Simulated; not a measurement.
**As2 (SMILES [As]#[As]): levels of theory compared**

We compute a comparison of 6 runs (B2PLYP/STO-3G, CAM-B3LYP/STO-3G, PBE/STO-3G, PBE0/STO-3G, MP2/STO-3G, UMP2/STO-3G) of As2. 

The results are computed with an electronic-structure code.

42 further runs of the same task are left out: 20 that didn't finish, 22 set aside as unsound or not needed.

**Experimental background.**

The values describe the free arsenic dimer and come from reference works. For the ground state, X ¹Σg⁺, the compiled equilibrium bond length is 2.103 Å [1] and the compiled harmonic frequency ωe is 429.6 cm⁻¹ [1]. Both refer to the minimum of the potential curve, so a computed bond length and harmonic frequency can be set directly beside them.

The dissociation energy is given as 3.96 eV [1], 91 kcal/mol [3] and 91.6 kcal/mol [4], the last being an old compiled value. The three agree to within 1 kcal/mol, but reference works often draw on the same measurements, so this need not be independent confirmation. The energy is that of breaking the whole triple bond, and the separated atoms have to be computed in their spin-polarised quartet ground state.

The first ionisation potential is compiled as 9.69 eV [2]. It is a difference in total energy between cation and molecule, not an orbital energy.

The enthalpy of formation of the gas from the elements is listed as 53.30 kcal/mol at 0 K [5] and 53.1 kcal/mol at 298.15 K [5]. These are old values and later evaluations are lower, so neither is a sound benchmark. The comparison would also test the description of solid arsenic, the reference state, as much as that of the molecule.

Sources

[1] a printed reference work, on molecular orbitals and spectroscopic parameters of dimers
[2] a printed reference work, on ionic radii, ionisation potentials and electron affinities
[3] a printed reference work, on polar covalent bond energies of small molecules
[4] a printed reference work, on covalent bond energies and electronegativity of elements
[5] a printed reference work, on standard thermochemical data for arsenic and barium compounds

This is context; the session makes no direct comparison.

**1. The structure to begin with**

The species is As2 (2 atoms), meant as a singlet with charge 0. SMILES: `[As]#[As]`. The As2–As1 distance was set to 3.133 Å, away from the relaxed value.

Bond lengths: As1–As2 3.133 Å.

**2. The energy at B2PLYP/STO-3G (run 1)**

job.yaml

```yaml
crystal:
  periodic: [false, false, false]
  atoms:
    - {symbol: As, position_ang: [0.000000, -0.000000, -1.042010]}
    - {symbol: As, position_ang: [-0.000000, 0.000000, 2.091490]}
basis:
  gaussian: {orbitals: STO-3G}
accuracy: high
correlation: {frozen_orbitals: {As: 9}}
hamiltonian: {xc: {name: B2PLYP}}
```

Run with:

```sh
$ dft run job.yaml --threads 1 --pin off --max-ram 3480MiB --events-out events.jsonl --progress --plain --runs-dir runs
```

Log:

```text
Warning: RAYON_NUM_THREADS=1 ignored (pool sized by the plan → 1); use --threads N
Functional definition: B2PLYP
  name "B2PLYP"
  parameter a = 0.53
  parameter c = 0.27
  exchange = (1 - a)*b88_x + a*exact_x
  correlation = (1 - c)*lyp_c + c*(mp2_os + mp2_ss)
407 factors; integrals over basis functions are off by at most 8.0e-9 eV
mean field evaluation 1: about -120280.1274 eV, gradient 7.6e-1 eV
mean field evaluation 2: about -120280.1223 eV, gradient 6.9e-1 eV
mean field evaluation 4: about -120280.1263 eV, gradient 7.3e-3 eV
mean field evaluation 8: about -120280.1262 eV, gradient 2.3e-5 eV
mean field evaluation 16: about -120280.1262 eV, gradient 3.1e-8 eV
mean field evaluation 32: about -120280.1274 eV, gradient 7.6e-1 eV
mean field -120280.65960222 eV, -4420.2327112222 hartree, gradient 3.5e-8 eV, S^2 0.000000; 5 other end points of the search recorded, 0 dependent functions left out; unrestricted orbitals would lower it
18 core orbitals not correlated: weight in the atoms' cores, before any rotation towards them, 1.000 or more for the frozen orbitals, at most 0.000 for the correlated occupied ones
reference -120280.65961965 eV, -4420.2327118627 hartree; 15, 15 occupied and 3, 3 virtual orbitals, 407 factors
second order -3.32691148 eV of doubles, -0.00000000 eV of singles
Total energy: -120281.55788575 eV, -4420.2657225330 hartree
```

It took 3.9 s on 1 thread of Arm Neoverse V1, shared host; peak memory 0.1 GiB.

**3. A single-point energy at CAM-B3LYP/STO-3G (run 2)**

job.yaml

```yaml
crystal:
  periodic: [false, false, false]
  atoms:
    - {symbol: As, position_ang: [0.000000, -0.000000, -1.042010]}
    - {symbol: As, position_ang: [-0.000000, 0.000000, 2.091490]}
basis:
  gaussian:
    orbitals: STO-3G
hamiltonian:
  xc: {name: CAM-B3LYP}
accuracy: high
```

Run with:

```sh
$ dft run job.yaml --threads 1 --pin off --max-ram 3480MiB --events-out events.jsonl --progress --plain --runs-dir runs
```

Log, shortened:

```text
Warning: RAYON_NUM_THREADS=1 ignored (pool sized by the plan → 1); use --threads N
Functional definition: CAM-B3LYP
  name "CAM-B3LYP"
[...]
407 factors; integrals over basis functions are off by at most 8.0e-9 eV
117 factors; integrals over basis functions are off by at most 8.8e-10 eV
[...]
mean field -120300.97596432 eV, -4420.9793237587 hartree, gradient 1.8e-8 eV, S^2 0.000000; 6 other end points of the search recorded, 0 dependent functions left out
reference -120300.97597756 eV, -4420.9793242452 hartree; 33, 33 occupied and 3, 3 virtual orbitals, 407 factors
Total energy: -120300.97597756 eV, -4420.9793242452 hartree
```

It took 3.6 s on 1 thread of Arm Neoverse V1, shared host; peak memory 0.1 GiB.

Runs 3 to 5 aren't shown in full; the table further down has their settings and results.

**4. The energy at UMP2/STO-3G (run 6)**

input.yaml

```yaml
crystal:
  periodic: [false, false, false]
  atoms:
    - {symbol: As, position_ang: [0.000000, -0.000000, -1.042010]}
    - {symbol: As, position_ang: [-0.000000, 0.000000, 2.091490]}
basis:
  gaussian: {orbitals: STO-3G}
magnetization: {spin_polarized: true}
accuracy: high
correlation: {method: mp2, frozen_orbitals: {As: 9}}
```

Run with:

```sh
$ dft run input.yaml --threads 1 --pin off --max-ram 3480MiB --events-out events.jsonl --progress --plain --runs-dir runs
```

Log, shortened:

```text
Warning: RAYON_NUM_THREADS=1 ignored (pool sized by the plan → 1); use --threads N
Functional definition: HF
  name "HF"
[...]
407 factors; integrals over basis functions are off by at most 8.0e-9 eV
[...]
mean field -120234.50408943 eV, -4418.5365274127 hartree, gradient 1.1e-8 eV, S^2 2.782179; 16 other end points of the search recorded, 0 dependent functions left out
18 core orbitals not correlated: weight in the atoms' cores, before any rotation towards them, 1.000 or more for the frozen orbitals, at most 0.000 for the correlated occupied ones
reference -120234.50408943 eV, -4418.5365274127 hartree; 15, 15 occupied and 3, 3 virtual orbitals, 407 factors
second order -0.05473478 eV of doubles, -0.00000000 eV of singles
Total energy: -120234.55882422 eV, -4418.5385388789 hartree
```

Wall time 3.6 s (1 thread of Arm Neoverse V1, shared host); peak memory 0.1 GiB.

**5. All runs side by side**

```csv
run,level,frozen core orbitals,energy (Eh),wall time
1,B2PLYP/STO-3G,18,-4420.265723,3.9 s
2,CAM-B3LYP/STO-3G,–,-4420.979324,3.6 s
3,PBE/STO-3G,–,-4420.140187,1.5 s
4,PBE0/STO-3G,–,-4420.483426,1.5 s
5,MP2/STO-3G,18,-4418.351225,1.4 s
6,UMP2/STO-3G,18,-4418.538539,3.6 s
```

**6. Results**

```
                                           quantity           value
                                run 6: total energy  -4418.53854 Eh
run 6: correlation energy (18 core orbitals frozen)        -2.0 mEh
           run 6: ⟨S²⟩ of the reference determinant           2.782
```

In words: Totals of different functionals can't be ranked against each other. In runs 1, 5 the log says that unrestricted orbitals would lower the reference, so the values rest on an unstable closed-shell determinant (other closed-shell runs at this shape may share the fault). In runs 1, 2, 3, 4, 5, 6 the basis is minimal, so the values are rough. Spin contamination of the reference: run 6 ⟨S²⟩ = 2.78. Where it is this large, the reference is a mixture of spin states, and values that rest on it are in doubt. All runs together took 16 s, the longest 3.9 s.
